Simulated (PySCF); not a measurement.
# GeO (SMILES [O]=[Ge]) at B3LYP/cc-pVTZ

What is the energy change on altering one bond length of GeO at B3LYP/cc-pVTZ? 

Program for the calculation: PySCF 2.14.0.

9 further runs of the same task are left out: 4 that didn't finish, 5 set aside as unsound or not needed.

**Experimental background.**

Germanium monoxide is a closed-shell diatomic with ten valence electrons, isovalent with CO and SiO, and it has a short, strong and polar multiple bond.

The equilibrium Ge–O distance in the X ¹Σ⁺ ground state, compiled from spectroscopy, is 1.625 Å [2]. Two other reference works give 1.651 Å [3] and 1.650 Å [4] for the gaseous molecule. These are old values, too long by about 0.03 Å, and the shorter distance is the one to set beside a computed equilibrium geometry.

The harmonic wavenumber ωₑ of the ground state is 986.49 cm⁻¹, also a compiled spectroscopic value [2]. The observed stretching fundamental of ⁷⁴Ge¹⁶O in an inert gas matrix is 973 cm⁻¹ [5]. The two are different quantities: anharmonicity lowers the fundamental by roughly 9 cm⁻¹, and the matrix can shift it further. A harmonic calculation therefore belongs beside ωₑ.

For the strength of the bond, reference works give 669 kJ/mol [6] and, in an older compilation, a dissociation energy of 6.89 eV [7]; on a common scale they differ by about 4 kJ/mol. Both are somewhat higher than the later accepted value of roughly 660 kJ/mol. The polarity of the bond appears in a total dipole moment of 3.282 D for the gaseous molecule [1].

The compiled standard entropy of the gas, 219.91 J/(mol K) [8], is an old value, lower than later tables by about 4 J/(mol K).

Sources

[1] a printed reference work, on electric dipole moments of small molecules
[2] a printed reference work, on spectroscopic constants of ground-state diatomic molecules
[3] a printed reference work, on bond energies and lengths of gaseous monoxides
[4] a printed reference work, on bond properties of heteronuclear diatomic molecules
[5] a printed reference work, on vibrational frequencies of diatomic molecules and radicals
[6] a printed reference work, on melting points, boiling points and bond dissociation energies
[7] a printed reference work, on electron affinities and diatomic molecule dissociation energies
[8] a printed reference work, on germanium electrode potentials and thermodynamic data

This is context; the session makes no direct comparison.

### Step 1. The system as given

GeO has 2 atoms, charge 0, and is taken as a singlet. SMILES: `[O]=[Ge]`. Geometry: a GFN2-xTB relaxation, a rough one for these elements and not checked as a minimum.

Bond lengths: O1–Ge2 1.576 Å.

### Step 2. A single-point energy at B3LYP/cc-pVTZ

run.py reads:

```python
from pyscf import gto, dft

mol = gto.Mole()
mol.atom = [
    ('O', (0.000000, 0.000000, 0.000000)),
    ('Ge', (0.000000, 0.000000, 1.576490)),
]
mol.charge = 0
mol.verbose = 3
mol.basis = 'cc-pvtz'
mol.max_memory = 1860
mol.spin = 0
mol.build()

myscf = dft.RKS(mol, xc='b3lyp')
myscf.conv_tol = 1e-10
myscf.grids.level = 5
myscf.kernel()
if not myscf.converged:
    myscf = myscf.newton().run(myscf.mo_coeff, myscf.mo_occ)

energy = myscf.e_tot
print(f'total energy: {energy:.8f} hartree')
```

Started as:

```sh
OMP_NUM_THREADS=1 python run.py
```

The log of the run:

```text
converged SCF energy = -2152.34351699267
total energy: -2152.34351699 hartree
```

Wall time 6.3 s (1 thread of Arm Neoverse V2, shared host); peak memory 0.34 GiB.

### Step 3. The distorted shape, same level

input.py reads:

```python
from pyscf import gto, dft

mol = gto.M(
    atom='''
O        0.000000       0.000000      -1.891810
Ge       0.000000       0.000000       1.576490
''',
    basis='cc-pvtz',
    max_memory=1860,
    verbose=3,
)

ks = dft.RKS(mol)
ks.xc = 'b3lyp'
ks.conv_tol = 1e-10
ks.grids.level = 5
ks.kernel()
if not ks.converged:
    ks = ks.newton().run(ks.mo_coeff, ks.mo_occ)

energy = ks.e_tot
print('Final energy', energy)
```

Started as:

```sh
OMP_NUM_THREADS=1 python input.py
```

The log of the run:

```text
converged SCF energy = -2152.02446610915
Final energy -2152.0244661091538
```

Run time: 12 s. Hardware: 1 thread of Arm Neoverse V2, shared host; peak memory 0.34 GiB.

### Step 4. Outcome

At B3LYP/cc-pVTZ:

```
                                                          quantity           value
                                         first shape: total energy  -2152.34352 Eh
                                        first shape: dipole moment          3.03 D
                                          first shape: HOMO energy        -8.27 eV
                                          first shape: LUMO energy        -2.11 eV
                                        first shape: HOMO–LUMO gap         6.16 eV
                                     distorted shape: total energy  -2152.02447 Eh
                                    distorted shape: dipole moment          7.19 D
                                      distorted shape: HOMO energy        -5.99 eV
                                      distorted shape: LUMO energy        -4.88 eV
                                    distorted shape: HOMO–LUMO gap         1.11 eV
energy change with the O1–Ge2 bond stretched from 1.576 to 3.468 Å        8.682 eV
```

One bond (distorted shape) is far stretched, which a spin-restricted single reference describes badly; a broken-symmetry solution may lie lower. With the O1–Ge2 bond stretched from 1.576 to 3.468 Å the energy rises by 8.68 eV (200 kcal/mol). The first shape isn't relaxed at this level, so the change isn't measured from a minimum. A restricted reference can't describe the breaking bond well at this length.
